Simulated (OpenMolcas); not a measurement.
# KBr (SMILES [K][Br]): RI-MP2/6-31G (RICD fitting, fitting threshold 1e-06), part 2 of 2

OpenMolcas 26.06.

## 3. The distorted shape, same level

Contents of struct.xyz:

```xyz
2

K      1.833151    -0.674509     0.919088
Br    -1.197500     0.399500    -0.609300
```

Contents of job.inp:

```
&GATEWAY
 BasLib
 $CurrDir
 Coord
 struct.xyz
 Basis
 6-31G
 Group
 NoSym
 RICD
 CDThreshold
 1e-06

&SEWARD

&SCF
 PrOrbitals
 0

&MBPT2
 Frozen
 14
 Grdt

&ALASKA
```

The basis set 6-31G is read from a file made from the Basis Set Exchange's data (not shown).

Run with:

```
$ export MOLCAS_MEM=1860
$ pymolcas job.inp > job.log
```

Standard output:

```text
--- Start Module: gateway ---

                                              &GATEWAY

                       available to each process: 1.9 GB of memory, 1 thread

 Basis Set     1 Label: K.6-31G
 Basis set is read from library:.
 basistype.tbl is not found

 Basis Set     2 Label: BR.6-31G
 Basis set is read from library:.
 basistype.tbl is not found

++    Symmetry information:
      ---------------------

                    Character Table for C1

                             E
                    a        1  x, y, xy, Rz, z, xz, Ry, yz, Rx, I
--

++    Basis set information:
      ----------------------

      Basis set label: K.6-31G.........

      Electronic valence basis set:
      ------------------
      Associated Effective Charge  19.000000 au
      Associated Actual Charge     19.000000 au
      Nuclear Model: Point charge

      Shell  nPrim  nBasis  Cartesian Spherical Contaminant
         s      22       5        X
         p      16       4        X
         d       4       2                 X

      Basis set label: BR.6-31G.........

      Electronic valence basis set:
      ------------------
      Associated Effective Charge  35.000000 au
      Associated Actual Charge     35.000000 au
      Nuclear Model: Point charge

      Shell  nPrim  nBasis  Cartesian Spherical Contaminant
         s      22       5        X
         p      16       4        X
         d       4       2                 X
--

++    Molecular structure info:
      -------------------------

                    ************************************************
                    **** Cartesian Coordinates / bohr, angstrom ****
                    ************************************************

     Center  Label                x              y              z                     x              y              z
        1      K1               3.464153      -1.274637       1.736825              1.833151      -0.674509       0.919088
        2      BR2             -2.262947       0.754946      -1.151410             -1.197500       0.399500      -0.609300
--

            Nuclear Potential Energy             98.84634231 au

--- Stop Module: gateway /rc=_RC_ALL_IS_WELL_ ---
--- Module gateway spent 3 seconds ---

--- Start Module: seward ---

                                              &SEWARD

                       available to each process: 1.9 GB of memory, 1 thread

               SEWARD will generate:
                  Multipole Moment integrals up to order  2
                  Kinetic Energy integrals
                  Nuclear Attraction integrals (point charge)
                  One-Electron Hamiltonian integrals
                  Velocity integrals
                  Orbital angular momentum around ( -0.3700   0.0841  -0.1968 )
                  Velocity quadrupole around ( -0.3700   0.0841  -0.1968 )
                  RI decomposed two-electron repulsion integrals stored Cholesky style
                   - acCD auxiliary basis
                   - CD Threshold:   1.00E-06

                   Integrals are discarded if absolute value <: 1.00E-14
                   Integral cutoff threshold is set to       <: 1.00E-16

            Nuclear Potential Energy             98.84634231 au

      Basis set specifications :
      Symmetry species         a
      Basis functions           54

--- Stop Module: seward /rc=_RC_ALL_IS_WELL_ ---

--- Start Module: scf ---

                                                &SCF

                       available to each process: 1.9 GB of memory, 1 thread

++    Input section:
      --------------

      Header of the integral files:

      Cartesian coordinates in angstrom:
      -----------------------------------------------------
      No.  Label        X            Y            Z
      -----------------------------------------------------
       1   K1         1.83315100  -0.67450900   0.91908800
       2   BR2       -1.19750000   0.39950000  -0.60930000
      -----------------------------------------------------
      Nuclear repulsion energy =   98.84634231
--

++    Orbital specifications:
      -----------------------

      Symmetry species               1
                                     a
      Frozen orbitals                0
      Occupied orbitals             27
      Secondary orbitals            27
      Deleted orbitals               0
      Total number of orbitals      54
      Number of basis functions     54
--

      Molecular charge                           0.000

++    Optimization specifications:
      ----------------------------

      SCF Algorithm: LK-RI/DF
      LK screening threshold:                     4.50E-02
      Local-Exchange (LK) algorithm.
       - the density matrix is decomposed
      The actual AO density is used
      Number of density matrices in core                 5
      Maximum number of NDDO SCF iterations            400
      Maximum number of HF SCF iterations              400
      Threshold for SCF energy change             1.00E-09
      Threshold for density matrix                1.00E-04
      Threshold for Fock matrix                   1.50E-04
      Threshold for linear dependence             1.00E-09
      Threshold at which DIIS is turned on        1.50E-01
      Maximum depth in the DIIS procedure                5
      Maximum depth in the BFGS Hessian update          30
      Threshold at which QNR/C2DIIS is turned on  7.50E-02
      Threshold for Norm(delta) (QNR/C2DIIS)      1.00E-03
      All orbitals punched on: SCFORB
--

      Input vectors read from INPORB
      Orbital file label: *Guess orbitals

++ Convergence information
                                   SCF        iterations: Energy and convergence statistics

Iter     Tot. SCF        One-elec.       Two-elec.     Energy      Max Dij or  Max Fij      DNorm      TNorm      AccCon     Time
         Energy          Energy          Energy        Change      Delta Norm                                                in Sec.

 The total and one-electron energies are shifted by a value of      3000. a.u.

   1  -171.188416419 -1614.757293711  1344.722534976   0.00E+00    1.66E-01*   3.58E-01*    1.27E+01   3.38E+02   None         0.
   2  -171.245779969 -1606.883615368  1336.791493084  -5.74E-02*   4.72E-02*   2.10E-02*    1.25E+01   3.37E+02   EDIIS        0.
   3  -171.248577159 -1609.747566751  1339.652647276  -2.80E-03*   1.34E-02*   8.39E-03*    1.26E+01   3.38E+02   c2DIIS       0.
   4  -171.249010142 -1608.962639534  1338.867287077  -4.33E-04*   3.48E-03*   1.08E-03*    1.26E+01   3.38E+02   QNRc2DIIS    0.
   5  -171.249024906 -1608.899700161  1338.804332940  -1.48E-05*   1.69E-03*   2.78E-04*    1.26E+01   3.37E+02   QNRc2DIIS    0.
   6  -171.249026808 -1608.923165904  1338.827796782  -1.90E-06*   1.45E-04    1.70E-04*    1.26E+01   3.37E+02   QNRc2DIIS    0.
   7  -171.249026858 -1608.916324845  1338.820955672  -5.02E-08*   6.60E-05    4.94E-05     1.26E+01   3.37E+02   QNRc2DIIS    0.
   8  -171.249026864 -1608.917573189  1338.822204010  -6.37E-09*   3.46E-05    7.80E-06     1.26E+01   3.37E+02   QNRc2DIIS    0.
   9  -171.249026865 -1608.917882425  1338.822513245  -6.53E-10    8.37E-06    1.01E-06     1.26E+01   3.37E+02   QNRc2DIIS    0.

       Convergence after   9 Iterations
--

 *****************************************************************************************************************************
 *                                             SCF/KS-DFT Program, Final results                                             *
 *                                                       Final Results                                                       *
 *****************************************************************************************************************************

::    Total SCF energy                              -3171.2490268648
      One-electron energy                           -4608.9178824245
      Two-electron energy                            1338.8225132448
      Nuclear repulsion energy                         98.8463423149
      Kinetic energy (interpolated)                  3171.0211079786
      Virial theorem                                    1.0000718755
      Total spin, S(S+1)                                0.0000000000
      Total spin, S                                     0.0000000000
      Max non-diagonal density matrix element           0.0000112182
      Max non-diagonal Fock matrix element              0.0000006451

      No orbitals printed

++    Molecular charges:
      ------------------

      Mulliken charges per centre
      ---------------------------

                K1      BR2
      Total   18.1601 35.8399

      N-E      0.8399 -0.8399

      Total electronic charge=   54.000000

      Total            charge=   -0.000000
--

++    Molecular properties:
      ---------------------

      Charge (e):
                      =   -0.0000
      Dipole Moment (debye):
      Origin of the operator (angstrom)=   -0.1958    0.0445   -0.1041
                   X=  1.2986E+01               Y= -4.6020E+00               Z=  6.5489E+00           Total=  1.5255E+01
      Quadrupole Moment (debye*angstrom):
      Origin of the operator (angstrom)=   -0.1958    0.0445   -0.1041
                  XX= -1.6849E+01              XY= -5.3386E+00              XZ=  7.5972E+00              YY= -3.0021E+01
                  YZ= -2.6923E+00              ZZ= -2.8082E+01
      In traceless form (debye*angstrom)
                  XX=  1.2203E+01              XY= -8.0079E+00              XZ=  1.1396E+01              YY= -7.5560E+00
                  YZ= -4.0385E+00              ZZ= -4.6469E+00
--

--- Stop Module: scf /rc=_RC_ALL_IS_WELL_ ---

--- Start Module: mbpt2 ---

                                               &MBPT2

                       available to each process: 1.9 GB of memory, 1 thread

WARNING!
Default frozen orbitals as non valence orbitals is overwritten by user input.
Default values:  20

      Cartesian coordinates in angstrom:
      -----------------------------------------------------
      No.  Label        X            Y            Z
      -----------------------------------------------------
       1   K1         1.83315100  -0.67450900   0.91908800
       2   BR2       -1.19750000   0.39950000  -0.60930000
      -----------------------------------------------------
      Nuclear repulsion energy =   98.84634231

      Contents of RUNFILE file:
      -------------------------

      Symmetry species                           1
                                                 a
      Number of basis functions                 54
      Frozen occupied orbitals                  14
      Active occupied orbitals                  13
      Active external orbitals                  27
      Deleted external orbitals                  0

      Reference numbers of frozen occupied orbitals according to the original input sequence
      symmetry species 1                        1  2  3  4  5  6  7  8  9 10 11 12 13 14

      Energies of the active occupied orbitals

      symmetry species 1                    -2.989285     -2.988761     -2.988761     -2.987210     -2.987210
                                            -1.803686     -1.011574     -1.011574     -1.007318     -0.828184
                                            -0.288065     -0.280990     -0.280990

      Energies of the active external orbitals

      symmetry species 1                    -0.028781      0.017258      0.017258      0.043859      0.071186
                                             0.092947      0.092947      0.130100      0.241164      0.241164
                                             0.250184      0.250184      0.275666      0.565484      0.611199
                                             0.611199      0.699375      0.985002      0.985002      0.997734
                                             0.997734      1.064740      4.585107      4.585107      4.585812
                                             4.587018      4.587018

      ********************************************************************************************************
      *                                               Results                                                *
      ********************************************************************************************************

       SCF energy                           =    -3171.2490268648 a.u.
       Second-order correlation energy      =       -0.2823867629 a.u.
       ( Opposite-Spin contribution         =       -0.1920732060 )

       Total energy                         =    -3171.5314136277 a.u.

       Reference weight ( Cref**2 )         =        0.93954

::    Total MBPT2 energy                            -3171.5314136277

++    Molecular properties:
      ---------------------

      Charge (e):
                      =   -0.0000
      Dipole Moment (debye):
      Origin of the operator (angstrom)=   -0.1958    0.0445   -0.1041
                   X=  1.2626E+01               Y= -4.4745E+00               Z=  6.3675E+00           Total=  1.4832E+01
      Quadrupole Moment (debye*angstrom):
      Origin of the operator (angstrom)=   -0.1958    0.0445   -0.1041
                  XX= -1.7126E+01              XY= -5.4003E+00              XZ=  7.6850E+00              YY= -3.0451E+01
                  YZ= -2.7234E+00              ZZ= -2.8489E+01
      In traceless form (debye*angstrom)
                  XX=  1.2344E+01              XY= -8.1004E+00              XZ=  1.1527E+01              YY= -7.6434E+00
                  YZ= -4.0851E+00              ZZ= -4.7006E+00
--

       Zeroth-order energy (E0)             =    -1832.4265136200 a.u.

       Shanks-type energy S1(E)             =    -3171.5314732018 a.u.

--- Stop Module: mbpt2 /rc=_RC_ALL_IS_WELL_ ---
--- Module mbpt2 spent 1 second ---

--- Start Module: alaska ---

                                              &ALASKA

                       available to each process: 1.9 GB of memory, 1 thread

                     Threshold for contributions to the gradient: 1.000E-07

                    ********************************************
                    * Symmetry Adapted Cartesian Displacements *
                    ********************************************

           Irreducible representation : a
           Basis function(s) of irrep: x, y, xy, Rz, z, xz, Ry, yz, Rx, I

 Basis Label        Type   Center Phase
   1   K1           x         1     1
   2   K1           y         1     1
   3   K1           z         1     1
   4   BR2          x         2     1
   5   BR2          y         2     1
   6   BR2          z         2     1

                     No automatic utilization of translational and rotational invariance of the energy is employed.

 RI-ERI gradients!

 **************************************************
 *              Molecular gradients               *
 **************************************************

  Irreducible representation: a
 ------------------------------------------------------------------------------------------
                              X                       Y                       Z
 ------------------------------------------------------------------------------------------
  K1                1.60939271999538E-02   -5.70340255525537E-03    8.11633051912253E-03
  BR2              -1.60939271999432E-02    5.70340255524737E-03   -8.11633051911897E-03
 ------------------------------------------------------------------------------------------

--- Stop Module: alaska /rc=_RC_ALL_IS_WELL_ ---
--- Module alaska spent 1 second ---

.##################.
.# Happy landing! #.
.##################.

    Timing: Wall=7.41 User=6.48 System=0.92
```

Run time: 7.8 s. Hardware: 1 thread of Arm Neoverse V1, shared host; peak memory 0.15 GiB.

## 4. Results

What follows sums up all 2 parts.

Level: RI-MP2/6-31G (RICD fitting, fitting threshold 1e-06), 14 core orbitals frozen.

```
                                                          quantity           value
                                         first shape: total energy  -3171.54701 Eh
                   first shape: dipole moment (mean-field density)         11.84 D
                  first shape: HOMO energy (Hartree–Fock orbitals)        -8.40 eV
                  first shape: LUMO energy (Hartree–Fock orbitals)        -0.42 eV
                first shape: HOMO–LUMO gap (Hartree–Fock orbitals)         7.97 eV
         first shape: correlation energy (14 core orbitals frozen)      -283.1 mEh
                             first shape: largest force on an atom      0.296 eV/Å
                                     distorted shape: total energy  -3171.53141 Eh
               distorted shape: dipole moment (mean-field density)         15.25 D
              distorted shape: HOMO energy (Hartree–Fock orbitals)        -7.65 eV
              distorted shape: LUMO energy (Hartree–Fock orbitals)        -0.78 eV
            distorted shape: HOMO–LUMO gap (Hartree–Fock orbitals)         6.86 eV
     distorted shape: correlation energy (14 core orbitals frozen)      -282.4 mEh
                         distorted shape: largest force on an atom      0.972 eV/Å
energy change with the K1–Br2 bond stretched from 2.848 to 3.560 Å        0.424 eV
```

In words: With the K1–Br2 bond stretched from 2.848 to 3.560 Å the energy rises by 0.42 eV (40.9 kJ/mol). The first shape isn't relaxed at this level, so the change isn't measured from a minimum. The largest force (first shape) is 0.30 eV/Å: the shape isn't a stationary point for this species at this level.
